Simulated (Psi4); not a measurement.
# S2O (Disulfur monoxide): HF/STO-3G

Aim: the energy change on altering one bond length of S2O (Disulfur monoxide) at HF/STO-3G, from 2 runs. 

The results are computed with Psi4 1.11.

**Experimental background.**

The species is the bent gas-phase molecule with the atom order S–S–O; all the values are compiled ones from reference works. Its geometry comes from infrared and microwave spectroscopy and is given under several definitions of structure, which treat zero-point vibration differently and so need not coincide. The S–O distance is 1.45621 ± 0.00013 Å as the equilibrium value r_e, 1.4554 ± 0.0003 Å in the mass-dependent structure r_m^ρ, 1.4586 ± 0.0019 Å in the substitution structure r_s and 1.457 ± 0.015 Å in the effective structure r_0 [4]. These span about 0.003 Å, and the gap of 0.0008 Å between r_e and r_m^ρ exceeds their combined uncertainties. For comparison with a computed energy minimum, r_e is the appropriate S–O distance, since the other three are not defined at the minimum. The S–S distance is 1.8840 ± 0.0002 Å (r_m^ρ), 1.8852 ± 0.0022 Å (r_s) and 1.887 ± 0.012 Å (r_0) [4], three values that agree within their uncertainties. Of these, r_m^ρ is designed to approximate the equilibrium distance most closely, but the S–O results show that it can depart from r_e by more than its quoted error. The S–S–O angle depends little on the definition: it is 117.876 ± 0.004° at equilibrium, 117.89 ± 0.01° for r_m^ρ, 117.91 ± 0.17° for r_s and 118.01 ± 0.43° for r_0 [4], while another compilation gives an r_0 angle of 118° [3].

The rotational constants from rotational spectroscopy, in the A-reduction, are A = 41915.44 MHz, B = 5059.1 MHz and C = 4507.16 MHz [6]. A second compilation lists A₀ = 1.398 cm⁻¹, B₀ = 0.169 cm⁻¹ and C₀ = 0.150 cm⁻¹ for the ground vibrational level [3], and the two sets agree after conversion of units, to the digits given. With B and C close together and A much larger, the molecule is a near-prolate asymmetric top. The total electric dipole moment is 1.47 D [5]. The first ionisation energy of the SSO isomer is 10.584 ± 0.005 eV [2]. The enthalpy of formation of the ideal gas from the elements at 0 K is −12.75 ± 0.25 kcal/mol [1]. This enthalpy includes the molecule's zero-point energy, roughly 3 kcal/mol, which has to be added to a static electronic energy, with the corresponding terms for the elements, before the two are compared.

Sources

[1] a printed reference work, on enthalpies of formation of small gas molecules
[2] a printed reference work, on ionisation energies of gas-phase atoms and small molecules
[3] a printed reference work, on rotational constants and geometry of small molecules
[4] a printed reference work, on Structures of small inorganic molecules from spectroscopy
[5] a printed reference work, on electric dipole moments of small molecules
[6] a printed reference work, on rotational and centrifugal distortion constants of asymmetric rotors

This is context; the session makes no direct comparison.

### 1 The structure to begin with

The species is S2O (3 atoms), meant as a singlet with charge 0. As SMILES, `O=S=S`. The shape is that of a PBE0-D4/def2-TZVP optimisation.

Bond lengths: O1–S2 1.453 Å, S2–S3 1.880 Å. Angles: O1–S2–S3 117.8°.

### 2 Energy and gradient at HF/STO-3G

File os2.dat:

```
memory 2200 mb

molecule molecule1 {
  0 1
  O      0.451630     1.204020     0.493170
  S      0.529120    -0.205510     0.148940
  S     -0.980740    -0.998510    -0.642110
  symmetry c1
}

set puream true
set e_convergence 1e-09
set d_convergence 1e-08
set scf_type pk

result, w = gradient('scf/STO-3G', return_wfn=True)
oeprop(w, 'WIBERG_LOWDIN_INDICES', 'LOWDIN_CHARGES', 'DIPOLE', title='SCF')
```

Launch:

```sh
$ psi4 os2.dat os2.out -n 1
```

os2.out:

```text
[...]
  Running in c1 symmetry.
[...]
  Nuclear repulsion =  142.341724241183556
[...]
  Multiplicity = 1
[...]
  Nalpha       = 20
  Nbeta        = 20
[...]
    Number of basis functions: 23
[...]
   @RHF iter   1:  -859.84484149397883   -7.50857e-01   1.82347e-02 ADIIS/DIIS
[...]
   @RHF iter  13:  -860.00297697825488   -1.02318e-12   6.02321e-09 DIIS
[...]
    Orbital Energies [Eh]
    ---------------------
    Doubly Occupied:
       1A    -90.977001     2A    -90.648020     3A    -20.228181
       4A     -8.864708     5A     -8.574771     6A     -6.498125
       7A     -6.493176     8A     -6.492280     9A     -6.207377
      10A     -6.202316    11A     -6.199888    12A     -1.343908
      13A     -0.976709    14A     -0.691382    15A     -0.519493
      16A     -0.494133    17A     -0.483203    18A     -0.306933
      19A     -0.238657    20A     -0.222062
[...]
  @RHF Final Energy:  -860.00297697825488
   => Energetics <=
    Nuclear Repulsion Energy =            142.3417242411835559
    One-Electron Energy =               -1479.3647566012184598
    Two-Electron Energy =                 477.0200553817800255
    Total Energy =                       -860.0029769782548783
[...]
  -Total Gradient:
     Atom            X                  Y                   Z
    ------   -----------------  -----------------  -----------------
       1        0.009615179312    -0.161620175867    -0.000000000000
       2       -0.064672655697     0.148191007688    -0.000000000000
       3        0.055057476382     0.013429168177     0.000000000000
[...]
 Multipole Moments:
 ------------------------------------------------------------------------------------
     Multipole            Electronic (a.u.)      Nuclear  (a.u.)        Total (a.u.)
 ------------------------------------------------------------------------------------
 L = 1.  Multiply by 2.5417464519 to convert [e a0] to [Debye]
 Dipole X            :          0.4750704           -0.0060304            0.4690400
 Dipole Y            :         -0.2687030           -0.0124971           -0.2812001
 Dipole Z            :         -0.0000000            0.0000000           -0.0000000
 Magnitude           :                                                    0.5468748
[...]
```

Run time: 4.2 s. Hardware: 1 thread of Intel Xeon at 2.50GHz (Skylake/Cascade Lake), shared host; peak memory 0.18 GiB.

### 3 The distorted shape, same level

File run.py:

```python
import psi4

psi4.set_memory('2200 MB')
psi4.set_num_threads(1)
psi4.set_output_file('os2.out', False)

molecule = psi4.geometry("""
0 1
O      0.78024335     3.60702041     1.25719133
S      0.99989189    -0.38835762     0.28145581
S     -1.85333000    -1.88691043    -1.21341204
units bohr
symmetry c1
no_reorient
no_com
""")

psi4.set_options({
    'reference': 'rhf',
    'puream': True,
    'e_convergence': 1e-09,
    'd_convergence': 1e-08,
    'scf_type': 'pk',
})

e, wfn = psi4.gradient("scf/STO-3G", molecule=molecule, return_wfn=True)
psi4.oeprop(wfn, "MAYER_INDICES", "DIPOLE", "LOWDIN_CHARGES")
print('gradient / Eh bohr^-1')
print(e.np.round(6))
print(f'energy = {wfn.energy():.10f} Eh')
```

Launch:

```sh
$ python run.py
```

os2.out:

```text
[...]
  Running in c1 symmetry.
[...]
  Nuclear repulsion =  122.606837795481937
[...]
  Multiplicity = 1
[...]
  Nalpha       = 20
  Nbeta        = 20
[...]
    Number of basis functions: 23
[...]
   @RHF iter   1:  -859.13226238785796   -7.90161e-01   2.66717e-02 ADIIS/DIIS
[...]
   @RHF iter  19:  -859.95805904577196   -2.36469e-11   5.76564e-09 DIIS
[...]
    Orbital Energies [Eh]
    ---------------------
    Doubly Occupied:
       1A    -90.792348     2A    -90.772353     3A    -20.142396
       4A     -8.700987     5A     -8.684387     6A     -6.332798
       7A     -6.330595     8A     -6.326862     9A     -6.316026
      10A     -6.314271    11A     -6.309330    12A     -1.059314
      13A     -0.998278    14A     -0.698505    15A     -0.404109
      16A     -0.399876    17A     -0.348404    18A     -0.310175
      19A     -0.300533    20A     -0.231181
[...]
  @RHF Final Energy:  -859.95805904577196
   => Energetics <=
    Nuclear Repulsion Energy =            122.6068377954819368
    One-Electron Energy =               -1441.5843357187814036
    Two-Electron Energy =                 459.0194388775275911
    Total Energy =                       -859.9580590457719609
[...]
  -Total Gradient:
     Atom            X                  Y                   Z
    ------   -----------------  -----------------  -----------------
       1        0.001801628947     0.035442633388     0.010097778560
       2       -0.015217901726    -0.037237769738    -0.015733404016
       3        0.013416272792     0.001795136342     0.005635625457
[...]
 Multipole Moments:
 ------------------------------------------------------------------------------------
     Multipole            Electronic (a.u.)      Nuclear  (a.u.)        Total (a.u.)
 ------------------------------------------------------------------------------------
 L = 1.  Multiply by 2.5417464519 to convert [e a0] to [Debye]
 Dipole X            :          7.2218741           -7.4130630           -0.1911888
 Dipole Y            :          6.7939059           -7.5481255           -0.7542196
 Dipole Z            :          4.5801092           -4.8537690           -0.2736599
 Magnitude           :                                                    0.8247970
[...]
```

On the terminal:

```text
gradient / Eh bohr^-1
[[ 0.001802  0.035443  0.010098]
 [-0.015218 -0.037238 -0.015733]
 [ 0.013416  0.001795  0.005636]]
energy = -859.9580590458 Eh
```

It took 4.8 s on 1 thread of Intel Xeon at 2.50GHz (Skylake/Cascade Lake), shared host; peak memory 0.18 GiB.

### 4 Outcome

Level: HF/STO-3G.

```
                                                         quantity          value
                                        first shape: total energy  -860.00298 Eh
                                       first shape: dipole moment         1.39 D
                                         first shape: HOMO energy       -6.04 eV
                                         first shape: LUMO energy        3.47 eV
                                       first shape: HOMO–LUMO gap        9.52 eV
                            first shape: largest force on an atom     8.326 eV/Å
                                    distorted shape: total energy  -859.95806 Eh
                                   distorted shape: dipole moment         2.10 D
                                     distorted shape: HOMO energy       -6.29 eV
                                     distorted shape: LUMO energy        2.55 eV
                                   distorted shape: HOMO–LUMO gap        8.84 eV
                        distorted shape: largest force on an atom     2.221 eV/Å
energy change with the O1–S2 bond stretched from 1.453 to 2.180 Å       1.222 eV
```

**Reading.** With the O1–S2 bond stretched from 1.453 to 2.180 Å the energy rises by 1.22 eV (28 kcal/mol). The first shape isn't relaxed at this level, so the change isn't measured from a minimum. A restricted reference can't describe the breaking bond well at this length. The minimal basis adds a large error of its own. 
